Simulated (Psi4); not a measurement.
**PBE/aug-cc-pVTZ run of SiH2 (SMILES [SiH2])**

Aim: the vertical electron affinity of SiH2 at PBE/aug-cc-pVTZ, from 2 runs. 

The results are computed with Psi4 1.11.

1 further run of the same task is left out (set aside as unsound or not needed).

**What is known from experiment.**

Silylene is a bent molecule with a singlet ground state, in which silicon keeps a lone pair of largely s character and binds the two hydrogens mainly through its p orbitals, so that the H–Si–H angle lies close to a right angle. Reference works give this angle as 92.5° [1] and, for the effective r₀ structure, 92.1° [4]; the Si–H bond length is given as 0.1516 nm [1].

The compiled rotational constants of the ground vibrational level are A₀ = 8.096 cm⁻¹, B₀ = 7.021 cm⁻¹ and C₀ = 3.700 cm⁻¹ [4]. Zero-point motion lowers them slightly, by roughly 2% or less, from the constants of the static equilibrium geometry.

The lone pair also governs the lowest singlet excitation, Ã ¹B₁ ← X̃¹A₁, which promotes one of its electrons into the empty out-of-plane p orbital. Laser-induced fluorescence in silane or disilane plasmas uses excitation at 580 nm [5]. This wavelength pumps a single vibronic band, and is neither an absorption maximum nor a vertical excitation energy.

For the energy of forming the molecule from the elements, a reference work gives an enthalpy of 273 ± 2 kJ/mol for the singlet at 298 K [3]. Older compiled values are lower: kinetic work is quoted at 243, 248, 254 ± 5 and 256 ± 5 kJ/mol [1], and another compilation gives 245.2 ± 15 kJ/mol at 298 K [2]. Later work supports a value near 273 kJ/mol, which is therefore the one to set beside a calculation. The comparison requires the singlet state, since the triplet lies well above it. As compiled figures, these values suit a general check of structure and energetics better than a fine test of method.

Sources

[1] a printed reference work, on structures and heats of formation of silylenes
[2] a printed reference work, on heats of formation of free radicals
[3] a printed reference work, on enthalpies of formation of free radicals
[4] a printed reference work, on rotational constants and geometry of small molecules
[5] a printed reference work, on laser-induced fluorescence detection of plasma species

This is context; the session makes no direct comparison.

## Step 1: Starting point

SiH2 has 3 atoms, charge 0, and is taken as a singlet. As SMILES, `[SiH2]`. Geometry: relaxed at PBE0-D4/def2-TZVP.

Bond lengths: Si1–H2 1.525 Å, Si1–H3 1.525 Å. Angles: H2–Si1–H3 91.2°.

## Step 2: A single-point energy at PBE/aug-cc-pVTZ

input.json

```json
{
  "schema_name": "qcschema_input",
  "schema_version": 1,
  "molecule": {
    "schema_name": "qcschema_molecule",
    "schema_version": 2,
    "symbols": ["Si", "H", "H"],
    "geometry": [-0.92823347, 0.88552566, -0.4036455, 1.58793686, 1.09339554, 0.9873819, -0.65970339, -1.9789212, -0.5837364],
    "molecular_charge": 0,
    "molecular_multiplicity": 1,
    "fix_symmetry": "c1",
    "fix_com": true,
    "fix_orientation": true
  },
  "driver": "energy",
  "model": {
    "method": "pbe",
    "basis": "aug-cc-pVTZ"
  },
  "keywords": {
    "puream": true,
    "e_convergence": 1e-09,
    "d_convergence": 1e-08,
    "scf_type": "pk",
    "dft_radial_points": 99,
    "dft_spherical_points": 590,
    "scf_properties": ["WIBERG_LOWDIN_INDICES", "QUADRUPOLE", "DIPOLE"]
  }
}
```

Started as:

```console
$ psi4 --qcschema input.json -n 1 --memory 2200MB
```

stdout:

```text
[...]
  Running in c1 symmetry.
[...]
  Nuclear repulsion =    9.956246047361171
[...]
  Multiplicity = 1
[...]
  Nalpha       = 8
  Nbeta        = 8
[...]
    Number of basis functions: 96
[...]
   @RKS iter   1:  -290.40786438268685   -2.90331e-01   3.21431e-03 ADIIS/DIIS
[...]
   @RKS iter   9:  -290.46121953029228   -1.70530e-12   4.95581e-10 DIIS
[...]
    Orbital Energies [Eh]
    ---------------------
    Doubly Occupied:
       1A    -65.455585     2A     -5.079057     3A     -3.498562
       4A     -3.487284     5A     -3.484289     6A     -0.461311
       7A     -0.291387     8A     -0.215362
[...]
  @RKS Final Energy:  -290.46121953029228
   => Energetics <=
    Nuclear Repulsion Energy =              9.9562460473611711
    One-Electron Energy =                -421.7207037236894394
    Two-Electron Energy =                 142.6930606755072120
    DFT Exchange-Correlation Energy =     -21.3898225294711750
    Empirical Dispersion Energy =           0.0000000000000000
    VV10 Nonlocal Energy =                  0.0000000000000000
    Total Energy =                       -290.4612195302922828
[...]
 Multipole Moments:
 ------------------------------------------------------------------------------------
     Multipole            Electronic (a.u.)      Nuclear  (a.u.)        Total (a.u.)
 ------------------------------------------------------------------------------------
 L = 1.  Multiply by 2.5417464519 to convert [e a0] to [Debye]
 Dipole X            :         12.1101792          -12.0670351            0.0431441
 Dipole Y            :        -11.5529674           11.5118336           -0.0411339
 Dipole Z            :          5.2661557           -5.2473915            0.0187642
 Magnitude           :                                                    0.0624940
 L = 2.  Multiply by 1.3450342976 to convert [e a0^2] to [Debye ang]
 Quadrupole XX       :        -27.1991390           15.0193953          -12.1797437
 Quadrupole XY       :          9.2991377           -8.4658997            0.8332380
[...]
```

The result, in JSON:

```text
{
 "driver": "energy",
 "model": {
  "method": "pbe",
  "basis": "aug-cc-pVTZ"
 },
 "success": true,
 "return_result": -290.4612195302923,
 "properties": {
  "calcinfo_nbasis": 96,
  "calcinfo_nmo": 96,
  "calcinfo_nalpha": 8,
  "calcinfo_nbeta": 8,
  "calcinfo_natom": 3,
  "nuclear_repulsion_energy": 9.956246047361171,
  "return_energy": -290.4612195302923,
  "scf_one_electron_energy": -421.72070372368944,
  "scf_two_electron_energy": 142.6930606755072,
  "scf_xc_energy": -21.389822529471175,
  "scf_dipole_moment": [0.04314411245497318, -0.04113385953463755, 0.01876423329769139],
  "scf_total_energy": -290.4612195302923,
  "scf_iterations": 9
 }
}
```

Run time: 6.6 s. Hardware: 1 thread of Intel Xeon 6975P-C (Granite Rapids), shared host; peak memory 1 GiB.

## Step 3: The doublet anion: energy and forces at UPBE/aug-cc-pVTZ

h2si.xyz

```xyz
3
H2Si
Si    -0.491200     0.468600    -0.213600
H      0.840300     0.578600     0.522500
H     -0.349100    -1.047200    -0.308900
```

calc.py

```python
import psi4

psi4.set_memory(2200000000)
psi4.set_num_threads(1)
psi4.core.set_output_file('psi4.out', False)

with open('h2si.xyz') as f:
    atoms = ''.join(f.readlines()[2:])
m = psi4.geometry('-1 2\n' + atoms + 'symmetry c1\nno_reorient\nno_com')

options = {'reference': 'uks', 'puream': True, 'e_convergence': 1e-09, 'd_convergence': 1e-08, 'scf_type': 'pk', 'dft_radial_points': 99, 'dft_spherical_points': 590, 'maxiter': 100}
psi4.set_options(options)

energy_value, wavefunction = psi4.gradient("pbe/aug-cc-pVTZ", return_wfn=True)
psi4.oeprop(wavefunction, "LOWDIN_CHARGES", "WIBERG_LOWDIN_INDICES", "MULLIKEN_CHARGES", title="PBE")
print('gradient / Eh bohr^-1')
print(energy_value.np.round(6))
print(f'energy = {wavefunction.energy():.10f} Eh')
for k, v in sorted(psi4.core.scalar_variables().items()):
    print(f'{k:45s} {v:18.10f}')
```

Started as:

```console
$ python calc.py
```

psi4.out, shortened:

```text
[...]
  Running in c1 symmetry.
[...]
  Nuclear repulsion =    9.956246036569164
[...]
  Multiplicity = 2
[...]
  Nalpha       = 9
  Nbeta        = 8
[...]
    Number of basis functions: 96
[...]
   @UKS iter   1:  -290.33463682705110   -2.17104e-01   4.85778e-03 ADIIS/DIIS
[...]
   @UKS iter  12:  -290.50698263014078   -1.36424e-12   5.78517e-09 DIIS
[...]
   @S^2 Observed:                7.558188894E-01
[...]
  @UKS Final Energy:  -290.50698263014078
   => Energetics <=
    Nuclear Repulsion Energy =              9.9562460365691638
    One-Electron Energy =                -425.7341911365330702
    Two-Electron Energy =                 146.8412274307581811
    DFT Exchange-Correlation Energy =     -21.5702649609350665
    Empirical Dispersion Energy =           0.0000000000000000
    VV10 Nonlocal Energy =                  0.0000000000000000
    Total Energy =                       -290.5069826301407829
[...]
 Multipole Moments:
 ------------------------------------------------------------------------------------
     Multipole            Electronic (a.u.)      Nuclear  (a.u.)        Total (a.u.)
 ------------------------------------------------------------------------------------
 L = 1.  Multiply by 2.5417464519 to convert [e a0] to [Debye]
 Dipole X            :         12.9289321          -12.0670351            0.8618969
 Dipole Y            :        -12.3340420           11.5118336           -0.8222084
 Dipole Z            :          5.6221941           -5.2473915            0.3748026
 Magnitude           :                                                    1.2487473
[...]
  -Total Gradient:
     Atom            X                  Y                   Z
    ------   -----------------  -----------------  -----------------
       1        0.008739579914    -0.008330031735     0.003801283243
       2       -0.008651103611    -0.001682208499    -0.004892751889
       3       -0.000088755810     0.010012507687     0.001091347192
[...]
  Mulliken Charges: (a.u.)
   Center  Symbol    Alpha    Beta     Spin     Total
       1    SI     7.87818  6.87077  1.00742 -0.74895
       2     H     0.56091  0.56461 -0.00371 -0.12552
       3     H     0.56091  0.56462 -0.00371 -0.12553
   Total alpha =  9.00000, Total beta =  8.00000, Total charge = -1.00000
  Lowdin Charges: (a.u.)
   Center  Symbol    Alpha    Beta     Spin     Total
[...]
```

On the terminal:

```text
gradient / Eh bohr^-1
[[ 8.7400e-03 -8.3300e-03  3.8010e-03]
 [-8.6510e-03 -1.6820e-03 -4.8930e-03]
 [-8.9000e-05  1.0013e-02  1.0910e-03]]
energy = -290.5069826301 Eh
CURRENT ENERGY                                   -290.5069826301
CURRENT REFERENCE ENERGY                         -290.5069826301
DD SOLVATION ENERGY                                 0.0000000000
DFT FUNCTIONAL TOTAL ENERGY                      -290.5069826301
DFT TOTAL ENERGY                                 -290.5069826301
DFT VV10 ENERGY                                     0.0000000000
DFT XC ENERGY                                     -21.5702649609
GRID ELECTRONS ALPHA                                9.0000137226
GRID ELECTRONS BETA                                 8.0000019352
GRID ELECTRONS TOTAL                               17.0000156578
NUCLEAR REPULSION ENERGY                            9.9562460366
ONE-ELECTRON ENERGY                              -425.7341911365
PCM POLARIZATION ENERGY                             0.0000000000
PE ENERGY                                           0.0000000000
SCF ITERATION ENERGY                             -290.5069826301
SCF ITERATIONS                                     12.0000000000
SCF TOTAL ENERGY                                 -290.5069826301
TWO-ELECTRON ENERGY                               146.8412274308
XC GRID RADIAL POINTS                              99.0000000000
XC GRID SPHERICAL POINTS                          590.0000000000
XC GRID TOTAL POINTS                           171163.0000000000
```

It took 17 s on 1 thread of Intel Xeon 6975P-C (Granite Rapids), shared host; peak memory 1 GiB.

## Step 4: Outcome

Level: PBE/aug-cc-pVTZ.

```
                                         quantity          value
                       singlet SiH2: total energy  -290.46122 Eh
                      singlet SiH2: dipole moment         0.16 D
                        singlet SiH2: HOMO energy       -5.86 eV
                        singlet SiH2: LUMO energy       -4.06 eV
                      singlet SiH2: HOMO–LUMO gap        1.80 eV
                      doublet anion: total energy  -290.50698 Eh
doublet anion: HOMO energy (highest over α and β)        1.43 eV
 doublet anion: LUMO energy (lowest over α and β)        2.63 eV
                              doublet anion: ⟨S²⟩          0.756
          doublet anion: largest force on an atom     0.651 eV/Å
vertical electron affinity (to the doublet anion)       1.245 eV
```

**Reading.** At fixed nuclei the extra electron is bound by 1.25 eV (120 kJ/mol). The HOMO (doublet anion) lies at positive energy, 1.43 eV, as semi-local functionals often give for anions; only total energies tell whether the electron is bound.
